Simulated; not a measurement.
# LiCl: single points off equilibrium

The atoms stand at a structure displaced at random from a GFN2-xTB minimum. How far do the functionals agree with CCSD(T) there?

The runs use an electronic-structure code, Gaussian basis; single points in def2-TZVPP.

Cores are frozen in the correlated methods. The outer core shell of Li, Na, Mg and K is correlated. B3LYP uses VWN-RPA correlation.

## Step 1: Starting geometry

SMILES `[Li][Cl]`, 2 atoms, charge 0, spin multiplicity 1.

Atoms are counted from 1 here; the program's logs count them from 0.

Bond lengths: Li1–Cl2 1.949 Å.

As a file:

```
Li    0.8377   -0.3143    0.4256
Cl   -0.8180    0.2709   -0.4197
```

## Step 2: CCSD(T)/def2-TZVPP

File run/in.yaml:

```yaml
crystal:
  periodic: [false, false, false]
  atoms:
    - {symbol: Li, position_ang: [0.837700, -0.314300, 0.425600]}
    - {symbol: Cl, position_ang: [-0.818000, 0.270900, -0.419700]}
basis:
  gaussian: {orbitals: def2-TZVPP}
correlation: {method: ccsd_t}
output: {forces: true}
```

The command line of these runs was not kept.

## Step 3: PBE0-D4/def2-TZVPP

Edit run/in.yaml of step 2 so:

```diff
@@ -7,3 +7,3 @@
   gaussian: {orbitals: def2-TZVPP}
-correlation: {method: ccsd_t}
-output: {forces: true}
+hamiltonian: {xc: pbe0, dispersion: d4}
+output: {forces: true, orbitals: {seedname: orbitals}}
```

## Step 4: wB97M-V/def2-TZVPP

Edit run/in.yaml of step 3 so:

```diff
@@ -7,3 +7,3 @@
   gaussian: {orbitals: def2-TZVPP}
-hamiltonian: {xc: pbe0, dispersion: d4}
-output: {forces: true, orbitals: {seedname: orbitals}}
+hamiltonian: {xc: {name: wB97M-V}}
+output: {forces: true}
```

## Step 5: r2SCAN-D4/def2-TZVPP

Edit run/in.yaml of step 4 so:

```diff
@@ -7,3 +7,3 @@
   gaussian: {orbitals: def2-TZVPP}
-hamiltonian: {xc: {name: wB97M-V}}
+hamiltonian: {xc: r2scan, dispersion: d4}
 output: {forces: true}
```

## Step 6: PBE-D4/def2-TZVPP

Edit run/in.yaml of step 5 so:

```diff
@@ -7,3 +7,3 @@
   gaussian: {orbitals: def2-TZVPP}
-hamiltonian: {xc: r2scan, dispersion: d4}
+hamiltonian: {xc: pbe, dispersion: d4}
 output: {forces: true}
```

## Step 7: B3LYP-D4/def2-TZVPP

Edit run/in.yaml of step 6 so:

```diff
@@ -7,3 +7,3 @@
   gaussian: {orbitals: def2-TZVPP}
-hamiltonian: {xc: pbe, dispersion: d4}
+hamiltonian: {xc: {name: B3LYP}, dispersion: d4}
 output: {forces: true}
```

## Step 8: r2SCANh-D4/def2-TZVPP

Edit run/in.yaml of step 7 so:

```diff
@@ -7,3 +7,3 @@
   gaussian: {orbitals: def2-TZVPP}
-hamiltonian: {xc: {name: B3LYP}, dispersion: d4}
+hamiltonian: {xc: {name: r2SCANh}, dispersion: d4}
 output: {forces: true}
```

(Steps that only read results are left out.)

What does the calculation give? Wanted: energy less free atoms, CCSD(T)/def2-TZVPP; RMS force component; RMS force error; HOMO and LUMO, PBE0-D4; T1 diagnostic.

**Answer**, as computed:

| quantity | value |
| --- | --- |
| energy less free atoms, CCSD(T)/def2-TZVPP | -4.591 eV |
| RMS force component | 0.409 to 0.498 eV/Å over the methods |
| RMS force error | PBE0-D4 0.089, wB97M-V 0.049, r2SCAN-D4 0.017, PBE-D4 0.058, B3LYP-D4 0.074, r2SCANh-D4 0.030 eV/Å |
| HOMO and LUMO, PBE0-D4 | -7.23 and -1.25 eV |
| T1 diagnostic | 0.005 |

What this shows: Against CCSD(T) the functionals' energies less atoms differ by -0.309 to -0.080 eV, PBE-D4 by -0.127 eV. A larger basis would deepen the CCSD(T) value, while the functionals are nearly converged already, so the order here is not reliable. On forces the order runs from r2SCAN-D4 to PBE0-D4. Frozen-core CCSD(T) forces in triple zeta carry basis errors of their own, and this is one geometry, so small gaps rank nothing.

**Sources of the measured values.**

The values below are compiled in reference works and serve as a general check on a calculation, not as a fine test. They refer to the isolated molecule, not to the rock-salt crystal or to the dimer that is also present in the vapour.

The structure of the X ¹Σ⁺ ground state is known from molecular spectroscopy, with an equilibrium bond length r_e of 2.021 Å and a rotational constant B_e of 0.7065 cm⁻¹ [1]. A second compilation gives the equilibrium distance as 2.02 Å [6]. The rotational constant depends on the isotopic masses, and together with r_e it fits ⁷Li³⁵Cl.

The harmonic wavenumber ω_e of the same state is 643.3 cm⁻¹ [1]. A gas-phase Li–Cl stretch compiled from vibrational spectroscopy is put at 643 cm⁻¹ [8], which is the same number after rounding.

The electric dipole moment is listed as 7.09 D [6], 7.13 D [7] and 23.80 × 10⁻³⁰ C m [2], the last being equivalent to about 7.1 D. The two values in debye differ by 0.04 D.

For the bond energy, the compiled values are 469 kJ/mol, described as D_e for dissociation to neutral atoms [2], 464 kJ/mol [3] and 112 kcal/mol [4]. The two values in kJ/mol differ by 5 kJ/mol, and the third, once converted, lies close to the higher of them.

The first ionisation energy of the monomer is 9.57 eV [5].

One value is doubtful as labelled: a stretch of 641 cm⁻¹, described as the fundamental [2]. Anharmonicity places the fundamental of LiCl roughly 9 cm⁻¹ below ω_e, whereas this value is only about 2 cm⁻¹ below, so it is probably a harmonic constant.

Sources

[1] a printed reference work, on spectroscopic constants of diatomic molecules
[2] a printed reference work, on ionic bonding in gas-phase alkali halide molecules
[3] a printed reference work, on melting points, boiling points and bond dissociation energies
[4] a printed reference work, on polar covalence and bond energies of gaseous halides
[5] a printed reference work, on gas-phase ionization energies and ion thermochemistry of chlorine compounds
[6] a printed reference work, on thermodynamic properties and molecular dipole moments tables
[7] a printed reference work, on bond lengths and dipole moments of small molecules
[8] a printed reference work, on vibrational frequencies versus valence and coordination number

Wall-clock times with 2 atoms in the input: B3LYP-D4/def2-TZVPP, 0.3 s; PBE-D4/def2-TZVPP, 0.3 s; PBE0-D4/def2-TZVPP, 0.3 s; r2SCAN-D4/def2-TZVPP, 0.65 s; r2SCANh-D4/def2-TZVPP, 0.7 s; CCSD(T)/def2-TZVPP, 0.75 s; wB97M-V/def2-TZVPP, 0.9 s. They ran on 4 threads (processor not recorded). Each time covers all that its run computed. The program was a development build.
